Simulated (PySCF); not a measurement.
# C4H6 (1,3-butadiene) at TPSS/6-31G(d) (spherical functions)

What is the vertical ionisation energy of C4H6 (1,3-butadiene) at TPSS/6-31G* (spherical functions)? Input form: a Python script.

Program for the calculation: PySCF 2.14.0.

1 further run of the same task is left out (set aside as unsound or not needed).

**What is known from experiment.**

Free 1,3-butadiene, $\mathrm{C_4H_6}$: reference values for the gas

Q: How long is the central C–C bond?
A: A compiled value for the s-trans conformer is $1.467$ Å [4]. Another compilation gives $1.47$ Å for this $sp^2$–$sp^2$ single bond [3], the same within rounding.

Q: What is the enthalpy of formation?
A: For the ideal gas at $298$ K, one reference work gives $108.8$ kJ/mol [1]. Another gives $112$ kJ/mol for the gas [2], an older figure that lies slightly above newer compilations. A calculation that goes through atomisation must first lower the static atomisation energy by the molecule's zero-point energy, roughly $2.3$ eV.

Q: How much heat does combustion release?
A: The compiled reaction enthalpy is $-2541.5$ kJ/mol for the gas burning to carbon dioxide and liquid water [7]. If the water is instead computed as vapour, the result is less negative by roughly $44$ kJ per mole of water, with three moles formed.

Q: What energy removes the first electron?
A: Compiled adiabatic ionisation energies from photoelectron spectroscopy are $9.06$, $9.07$ and $9.08$ eV, the first of them assigned to the $1b_g$ $\pi$ orbital [5]. They correspond to a cation relaxed to its own geometry, not to a vertical transition.

Q: Does the molecule bind an extra electron?
A: No. The compiled electron affinity is $-0.65$ eV, and the anion is unbound [6]. A bound-state calculation with very diffuse functions may therefore drift towards the neutral molecule plus a free electron.

Sources

[1] a printed reference work, on hydrocarbon photochemistry in outer planet atmospheres
[2] a printed reference work, on standard thermodynamic data of inorganic and organic substances
[3] a printed reference work, on stability and bond lengths of conjugated dienes
[4] a printed reference work, on semiempirical molecular orbital calculations of molecular geometries
[5] a printed reference work, on photoelectron ionization energies of small organic molecules
[6] a printed reference work, on ionization energies and electron affinities of organic molecules
[7] a printed reference work, on combustion and vaporisation enthalpies of simple compounds

The runs below aren't set against these values.

### 1 The molecule

The species is C4H6 (10 atoms), meant as a singlet with charge 0. SMILES: `C=CC=C`. Geometry: relaxed at PBE0-D4/def2-TZVP. This is one conformer, not always the lowest.

Bond lengths: C1–C2 1.332 Å, C2–C3 1.449 Å, C3–C4 1.332 Å, C1–H5 1.085 Å, C1–H6 1.083 Å, C2–H7 1.088 Å, C3–H8 1.088 Å, C4–H9 1.085 Å, C4–H10 1.083 Å. Some angles: C1–C2–C3 124.1°, C2–C3–C4 124.1°, C1–C2–H7 119.5°, C3–C2–H7 116.4°, C2–C1–H5 121.2°, C2–C1–H6 121.7°, C2–C3–H8 116.4°, C4–C3–H8 119.5°, C3–C4–H9 121.2°, C3–C4–H10 121.7°.

### 2 A single-point energy at TPSS/6-31G(d) (spherical functions)

The input, calc.py:

```python
from pyscf import gto, dft

mol = gto.M(
    atom='''
C     -2.340804     1.544284    -2.024653
C     -1.043885     0.856802     0.020220
C      1.075443    -0.875888    -0.019275
C      2.372173    -1.563748     2.025786
H     -1.860813     0.818440    -3.881875
H     -3.915513     2.846683    -1.911269
H     -1.569984     1.616094     1.857223
H      1.601732    -1.634991    -1.856278
H      1.891616    -0.838283     3.883198
H      3.946882    -2.865959     1.912403
''',
    verbose=3,
    charge=0,
    unit='bohr',
    max_memory=1860,
    basis='6-31g*',
)

myscf = dft.RKS(mol)
myscf.xc = 'tpss'
myscf.grids.level = 5
myscf.conv_tol = 1e-10
myscf.kernel()
if not myscf.converged:
    myscf = myscf.newton().run(myscf.mo_coeff, myscf.mo_occ)

e_final = myscf.e_tot
print('Final energy', e_final)
```

Started as:

```sh
$ OMP_NUM_THREADS=1 python calc.py
```

Standard output:

```text
converged SCF energy = -156.015305424634
Final energy -156.0153054246337
```

Run time: 16 s. Hardware: 1 thread of Intel Xeon 6975P-C (Granite Rapids), shared host; peak memory 0.38 GiB.

### 3 The doublet cation

The input, start.xyz:

```xyz
10
C4H6
C     -1.238700     0.817200    -1.071400
C     -0.552400     0.453400     0.010700
C      0.569100    -0.463500    -0.010200
C      1.255300    -0.827500     1.072000
H     -0.984700     0.433100    -2.054200
H     -2.072000     1.506400    -1.011400
H     -0.830800     0.855200     0.982800
H      0.847600    -0.865200    -0.982300
H      1.001000    -0.443600     2.054900
H      2.088600    -1.516600     1.012000
```

The input, job.py:

```python
from pyscf import gto, dft

system = gto.M(
    atom='start.xyz',
    basis='6-31g*',
    charge=1,
    verbose=3,
    max_memory=1860,
    spin=1,
)

myscf = dft.UKS(system, xc='tpss')
myscf.grids.level = 5
myscf.conv_tol = 1e-10
myscf.kernel()
if not myscf.converged:
    myscf = myscf.newton().run(myscf.mo_coeff, myscf.mo_occ)

e_tot = myscf.e_tot
print(f'total energy: {e_tot:.8f} hartree')
```

Started as:

```sh
$ OMP_NUM_THREADS=1 python job.py
```

Standard output:

```text
converged SCF energy = -155.700405254328  <S^2> = 0.7607746  2S+1 = 2.0107457
total energy: -155.70040525 hartree
```

Wall time 37 s (1 thread of Intel Xeon 6975P-C (Granite Rapids), shared host); peak memory 0.43 GiB.

### 4 What came out

At TPSS/6-31G* (spherical functions):

```
                                          quantity          value
                        singlet C4H6: total energy  -156.01531 Eh
                       singlet C4H6: dipole moment         0.00 D
                         singlet C4H6: HOMO energy       -5.47 eV
                         singlet C4H6: LUMO energy       -1.19 eV
                       singlet C4H6: HOMO–LUMO gap        4.28 eV
                      doublet cation: total energy  -155.70041 Eh
doublet cation: HOMO energy (highest over α and β)      -12.98 eV
 doublet cation: LUMO energy (lowest over α and β)      -11.64 eV
                              doublet cation: ⟨S²⟩          0.761
vertical ionisation energy (to the doublet cation)       8.569 eV
```

In words: Removing an electron at fixed nuclei costs 8.57 eV (827 kJ/mol). −ε(HOMO) before ionisation, 5.47 eV, is 3.10 eV below this ionisation energy. Mulliken charges (singlet C4H6) run from -0.38 on C1 to +0.15 on H6; they depend strongly on the basis.
